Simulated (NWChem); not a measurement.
**UHF/STO-3G run of PO (Phosphorus monoxide)**

What is the vertical ionisation energy of PO (Phosphorus monoxide) at UHF/STO-3G? 

Program for the calculation: NWChem 7.3.0.

3 further runs of the same task are left out: 3 set aside as unsound or not needed. Runs told in other sessions of the task aren't counted.

**Experimental background.**

Q: How long is the bond?
A: Ultraviolet spectroscopy gives an equilibrium length $r_e = 1.4759$ Å [6]. An older compiled distance is $147.4$ pm [5]. Another old value, $1.449$ Å [4], is too short: it disagrees with the rotational constant below, whereas $1.4759$ Å fits it.

Q: What is the rotational constant?
A: For $^{31}\mathrm{P}^{16}\mathrm{O}$ in its $X\,^2\Pi$ ground state, the compiled $B_e$ is $0.7337$ cm$^{-1}$ [1].

Q: How far is the ground state split?
A: The two components of $X\,^2\Pi$ lie $223.8$ cm$^{-1}$ apart, an old value read from the heads of electronic bands [8].

Q: How strongly does PO bind an electron?
A: Compiled electron affinities of the neutral radical are $1.092$ eV [3] and $1.11$ eV [2], the latter being the older value. Spin-orbit coupling lowers neutral PO by half the doublet splitting, so a calculation without it overestimates the affinity by roughly $0.01$ eV on this account.

Q: How strong is the bond?
A: The compiled bond energy is $141$ kcal/mol [7]. Zero-point vibration takes up roughly $2$ kcal/mol of the well depth, so a static calculation should give a larger figure than a dissociation energy counted from the lowest vibrational level.

Sources

[1] a printed reference work, on spectroscopic constants of diatomic molecules
[2] a printed reference work, on molecular dipole moments, polarizabilities and electron affinities
[3] a printed reference work, on electron affinities of atoms and small molecules
[4] a printed reference work, on dissociation energies and lengths of chemical bonds
[5] a printed reference work, on bond energies and lengths of gaseous monoxides
[6] a printed reference work, on gas-phase molecular structures of inorganic molecules
[7] a printed reference work, on lone pairs, electronegativity and diatomic bond energies
[8] a printed reference work, on spectroscopic constants of diatomic molecules

The runs below aren't set against these values.

**1. The system as given**

The species is PO (2 atoms), meant as a doublet with charge 0. As SMILES, `O=[P]`. The coordinates come from a PBE0-D4/def2-TZVP relaxation.

Bond lengths: O1–P2 1.474 Å.

**2. Energy and forces at UHF/STO-3G**

File op.nw:

```
start op
memory stack 880 mb heap 220 mb global 1100 mb

geometry noautosym nocenter noautoz
 O      0.000000     0.000000    -0.009450
 P      0.000000     0.000000     1.464540
end

basis spherical bse
 * library STO-3G
end

scf
 doublet
 uhf
 thresh 1e-08
 maxiter 80
end

task scf gradient
```

The run is started by

```sh
$ nwchem op.nw > op.out
```

Output, shortened:

```text
[...]
  functions       =    14
[...]
  wavefunction    = UHF
[...]
         Total SCF energy =   -410.697306431700
      One electron energy =   -658.531787580493
      Two electron energy =    204.753273080920
 Nuclear repulsion energy =     43.081208067873
                       Sz =      0.5000
                 Sz(Sz+1) =      0.7500
                      S^2 =      1.3061
[...]
                         UHF ENERGY GRADIENTS
    atom               coordinates                        gradient
                 x          y          z           x          y          z
   1 O       0.000000   0.000000  -0.017858    0.000000  -0.000000   0.149756
   2 P       0.000000   0.000000   2.767579   -0.000000   0.000000  -0.149756
[...]
```

Run time: 1.2 s. Hardware: 1 thread of Intel Xeon Platinum 8559C (Emerald Rapids), shared host; peak memory 0.11 GiB.

**3. The singlet cation: a single-point energy at HF/STO-3G**

File job.nw:

```
start job
title "OP"
memory 2200 mb
charge 1

geometry noautosym nocenter noautoz
  O     0.000000    0.000000   -0.009450
  P     0.000000    0.000000    1.464540
end

basis spherical bse
  * library STO-3G
end

scf
  thresh 1e-08
  maxiter 80
end

task scf energy
```

The run is started by

```sh
$ nwchem job.nw > job.out
```

Output, shortened:

```text
[...]
  functions       =    14
[...]
  wavefunction    = RHF
[...]
         Total SCF energy =   -410.495831319808
      One-electron energy =   -647.643886839499
      Two-electron energy =    194.066847451819
 Nuclear repulsion energy =     43.081208067873
        Time for solution =      0.1s
[...]
```

It took 0.66 s on 1 thread of Intel Xeon Platinum 8559C (Emerald Rapids), shared host; peak memory 0.11 GiB.

**4. Results**

At UHF/STO-3G:

| quantity | value |
| --- | --- |
| doublet PO: total energy | -410.69731 Eh |
| doublet PO: dipole moment | 1.02 D |
| doublet PO: HOMO energy (highest over α and β) | -5.12 eV |
| doublet PO: LUMO energy (lowest over α and β) | 7.66 eV |
| doublet PO: ⟨S²⟩ | 1.306 |
| doublet PO: largest force on an atom | 7.701 eV/Å |
| singlet cation: total energy | -410.49583 Eh |
| singlet cation: HOMO energy | -21.02 eV |
| singlet cation: LUMO energy | -4.85 eV |
| singlet cation: HOMO–LUMO gap | 16.17 eV |
| vertical ionisation energy (to the singlet cation) | 5.482 eV |

**Reading.** Removing an electron at fixed nuclei costs 5.48 eV (529 kJ/mol). The largest force (doublet PO) is 7.70 eV/Å: too large for a shape near rest; a basis without polarisation functions on a geometry from another level can give that. In a minimal basis such a difference can be off by several eV, whatever the method. ⟨S²⟩ (doublet PO) is 1.31 where a pure doublet has 0.75: the reference is spin-contaminated.
